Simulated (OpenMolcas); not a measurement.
# HS (SMILES [SH]): levels of theory compared

We compute a comparison of 3 runs (ROHF/3-21G, U-r2SCAN/3-21G, ROCCSD(T)/3-21G) of HS. 

The results are computed with OpenMolcas 26.06.

**What is known from experiment.**

HS is a diatomic radical with a single S–H σ bond and an unpaired electron in a π orbital that is essentially a sulfur 3p lone-pair orbital. All values here are taken from reference works.

The ground-state bond length is 1.341 Å [9], in line with the usual equilibrium distance. The harmonic frequency of the same state is 2697.0 cm⁻¹ [9]; this is an older value, and later measurements run from about the same figure to some 15 cm⁻¹ above it. The bond dissociation energy D₀ is given as 3.53 eV [8], which is low against the usual value of about 3.6 eV. As a D₀, it is smaller than the well depth of a calculated potential curve by the zero-point energy, about 0.17 eV.

The bond is only weakly polar, with a dipole moment of 0.758 D [7].

Removing an electron from the π shell takes 10.4219 ± 0.0004 eV [4]. Adding one fills that shell and gives closed-shell HS⁻; the electron affinity is listed as 2.319 ± 0.01 eV [5] and as 2.314 eV [6], a difference that lies within the uncertainty of the first.

For the gas-phase enthalpy of formation, the values are 143.0 ± 0.8 kJ/mol at 298 K [3], 138.5 ± 8 kJ/mol at 298 K [2] and 145 ± 20 kJ/mol [1]. They span 6.5 kJ/mol and agree within their uncertainties, the first being much the most tightly bounded.

Sources

[1] a printed reference work, on thermochemical and electrochemical data tables
[2] a printed reference work, on heats of formation of free radicals
[3] a printed reference work, on enthalpies of formation of free radicals
[4] a printed reference work, on ionisation energies of gas-phase atoms and small molecules
[5] a printed reference work, on electron affinities from negative-ion charge transfer reactions
[6] a printed reference work, on electron affinities and ionization of atoms and molecules
[7] a printed reference work, on electric dipole moments of small molecules
[8] a printed reference work, on spectroscopic constants of diatomic molecules
[9] a printed reference work, on ab initio calculations of small molecule properties

This is context; the session makes no direct comparison.

### Step 1. The structure to begin with

HS has 2 atoms, charge 0, and is taken as a doublet. As SMILES, `[SH]`. The shape is that of a GFN2-xTB optimisation.

Bond lengths: S1–H2 1.330 Å.

### Step 2. A single-point energy at ROHF/3-21G (run 1)

Contents of step1.inp:

```
* HS Hartree-Fock

&GATEWAY
 BasLib=$CurrDir
 Coord
 2
 bohr
 S      1.07338334    -0.35086545     0.55197010
 H     -1.07338334     0.35086545    -0.55197010
 Basis=3-21G
 Group=NoSym

&SEWARD

&SCF
 UHF
 Spin=2
 PrOrbitals=1 1

&RASSCF
 FileOrb=$Project.UnaOrb
 Spin=2
 Nactel=1 0 0
 Inactive=8
 Ras2=1
 OutOrbitals=Canonical
 OrbListing=Nothing
```

The basis set 3-21G is read from a file made from the Basis Set Exchange's data (not shown).

The run is started by

```console
$ export MOLCAS_MEM=1860
$ pymolcas step1.inp > step1.log
```

Output:

```text
--- Start Module: gateway ---
[...]
--- Stop Module: gateway /rc=_RC_ALL_IS_WELL_ ---
[...]
      Basis functions           15
[...]
--- Start Module: scf ---
[...]
       Convergence after  10 Iterations
[...]
::    Total SCF energy                               -396.1180991448
[...]
      Total spin, S                                     0.5013038125
[...]
--- Stop Module: scf /rc=_RC_ALL_IS_WELL_ ---
--- Start Module: rasscf ---
[...]
      Number of active orbitals                  1
[...]
      Spin quantum number                      0.5
[...]
      Active orbitals                            1
[...]
      Number of CSFs                             1
[...]
      Number of root(s) required                 1
[...]
      Convergence after  6 iterations
[...]
      printout of CI-coefficients larger than  0.05 for root  1
      energy=    -396.117389
      conf/sym  1     Coeff  Weight
             1  u   1.00000 1.00000
      Natural orbitals and occupation numbers for root  1
      sym 1:   1.000000
      ************************************************************************************************************************
      *                                                    Final results                                                     *
[...]
::    RASSCF root number  1 Total energy:   -396.11738858
[...]
      Total electronic charge=   17.000000
      Total            charge=   -0.000000
[...]
      Dipole Moment (debye):
      Origin of the operator (angstrom)=    0.5333   -0.1743    0.2742
                   X= -1.1441E+00               Y=  3.7399E-01               Z= -5.8835E-01           Total=  1.3398E+00
      Quadrupole Moment (debye*angstrom):
[...]
--- Stop Module: rasscf /rc=_RC_ALL_IS_WELL_ ---
[...]
```

Run time: 2 s. Hardware: 1 thread of Arm Neoverse V2, shared host; peak memory 0.37 GiB.

### Step 3. A single-point energy at U-r2SCAN/3-21G (run 2)

Contents of test.input:

```
&GATEWAY
  BASLIB=$CurrDir
  COORD
  2
  bohr
  S      1.07338334    -0.35086545     0.55197010
  H     -1.07338334     0.35086545    -0.55197010
  BASIS=3-21G
  GROUP=NoSym

&SEWARD
  GRIDINPUT
  Grid=UltraFine
  End of Grid

&SCF
  UHF
  SPIN=2
  KSDFT=2
  1.0 MGGA_X_R2SCAN
  1.0 MGGA_C_R2SCAN
  THRESHOLDS=1e-10 1e-07 1e-07 1e-05
  PRORBITALS=1 1
```

The basis set 3-21G is read from a file made from the Basis Set Exchange's data (not shown).

The run is started by

```console
$ export MOLCAS_MEM=1860
$ pymolcas test.input > test.log
```

Output:

```text
--- Start Module: gateway ---
[...]
--- Stop Module: gateway /rc=_RC_ALL_IS_WELL_ ---
--- Start Module: seward ---
[...]
      Basis functions           15
--- Stop Module: seward /rc=_RC_ALL_IS_WELL_ ---
--- Start Module: scf ---
[...]
       Convergence after  49 Iterations
[...]
::    Total KS-DFT energy                            -396.7089059833
[...]
      Total spin, S                                     0.5005664974
[...]
      Total electronic charge=   17.000000
      Total            charge=   -0.000000
[...]
      Dipole Moment (debye):
      Origin of the operator (angstrom)=    0.5333   -0.1743    0.2742
                   X= -1.2026E+00               Y=  3.9311E-01               Z= -6.1842E-01           Total=  1.4083E+00
      Quadrupole Moment (debye*angstrom):
[...]
--- Stop Module: scf /rc=_RC_ALL_IS_WELL_ ---
[...]
```

Wall time 11 s (1 thread of Arm Neoverse V2, shared host); peak memory 0.37 GiB.

### Step 4. A single-point energy at ROCCSD(T)/3-21G (run 3)

Contents of test.inp:

```
>>> EXPORT MOLCAS_PRINT=2

&GATEWAY
  BasLib = $CurrDir
  Coord
  2
  bohr
  S      1.07338334    -0.35086545     0.55197010
  H     -1.07338334     0.35086545    -0.55197010
  Basis = 3-21G
  Group = NoSym

&SEWARD

&SCF
  UHF
  Spin = 2
  Thresholds = 1e-10 1e-07 1e-07 1e-05
  PrOrbitals = 1 1

&RASSCF
  FileOrb = $Project.UnaOrb
  Spin = 2
  Nactel = 1 0 0
  Inactive = 8
  Ras2 = 1
  OutOrbitals = Canonical
  OrbListing = Nothing

&MOTRA
  JobIph
  Frozen = 5

&CCSDT
  CCT
  Triples = 3
  Iterations = 80
  Accuracy = 1e-08
  Extrapolation = 5 4
```

The basis set 3-21G is read from a file made from the Basis Set Exchange's data (not shown).

The run is started by

```console
$ export MOLCAS_MEM=1860
$ pymolcas test.inp > test.log
```

Output:

```text
--- Start Module: gateway ---
[...]
--- Stop Module: gateway /rc=_RC_ALL_IS_WELL_ ---
[...]
      Basis functions           15
[...]
       Convergence after  12 Iterations
[...]
::    Total SCF energy                               -396.1180991448
[...]
      Total spin, S                                     0.5013038172
[...]
      Number of active orbitals                  1
[...]
      Spin quantum number                      0.5
[...]
      Active orbitals                            1
[...]
      Number of CSFs                             1
[...]
      Number of root(s) required                 1
[...]
      Convergence after  6 iterations
[...]
      printout of CI-coefficients larger than  0.05 for root  1
      energy=    -396.117389
      conf/sym  1     Coeff  Weight
             1  u   1.00000 1.00000
      Natural orbitals and occupation numbers for root  1
      sym 1:   1.000000
      ************************************************************************************************************************
      *                                                    Final results                                                     *
[...]
::    RASSCF root number  1 Total energy:   -396.11738858
[...]
      Total electronic charge=   17.000000
      Total            charge=   -0.000000
[...]
      Dipole Moment (debye):
      Origin of the operator (angstrom)=    0.5333   -0.1743    0.2742
                   X= -1.1441E+00               Y=  3.7399E-01               Z= -5.8835E-01           Total=  1.3398E+00
      Quadrupole Moment (debye*angstrom):
[...]
--- Start Module: motra ---
[...]
      *** WARNING: Default frozen orbitals is overwritten by user input.
      *** Default values:   5
[...]
--- Stop Module: motra /rc=_RC_ALL_IS_WELL_ ---
--- Start Module: ccsdt ---
[...]
      Convergence after                    14  Iterations
      Total energy (diff) :    -396.17022805       0.00000000
[...]
 METHOD                       : CCSD+T(CCSD)+<T3(1)WT1>+<T3(1)UT2> = CCSD(T)
[...]
       CCSD     =      -396.1702280476019
[...]
--- Stop Module: ccsdt /rc=_RC_ALL_IS_WELL_ ---
[...]
```

Run time: 2.2 s. Hardware: 1 thread of Arm Neoverse V2, shared host; peak memory 0.37 GiB.

### Step 5. The series

```
run            level  integration grid  SCF convergence threshold  frozen core orbitals  energy (Eh)  dipole moment (D)  wall time
  1       ROHF/3-21G                 –                          –                     –  -396.117389               1.34        2 s
  2   U-r2SCAN/3-21G         UltraFine                      1e-10                     –  -396.708906               1.41       11 s
  3  ROCCSD(T)/3-21G                 –                      1e-10                     5  -396.170513                  –      2.2 s
```

### Step 6. Results

| quantity | value |
| --- | --- |
| run 3: total energy | -396.17051 Eh |
| run 3: (T) correction | -0.29 mEh |

All runs together took 15 s, the longest 11 s.
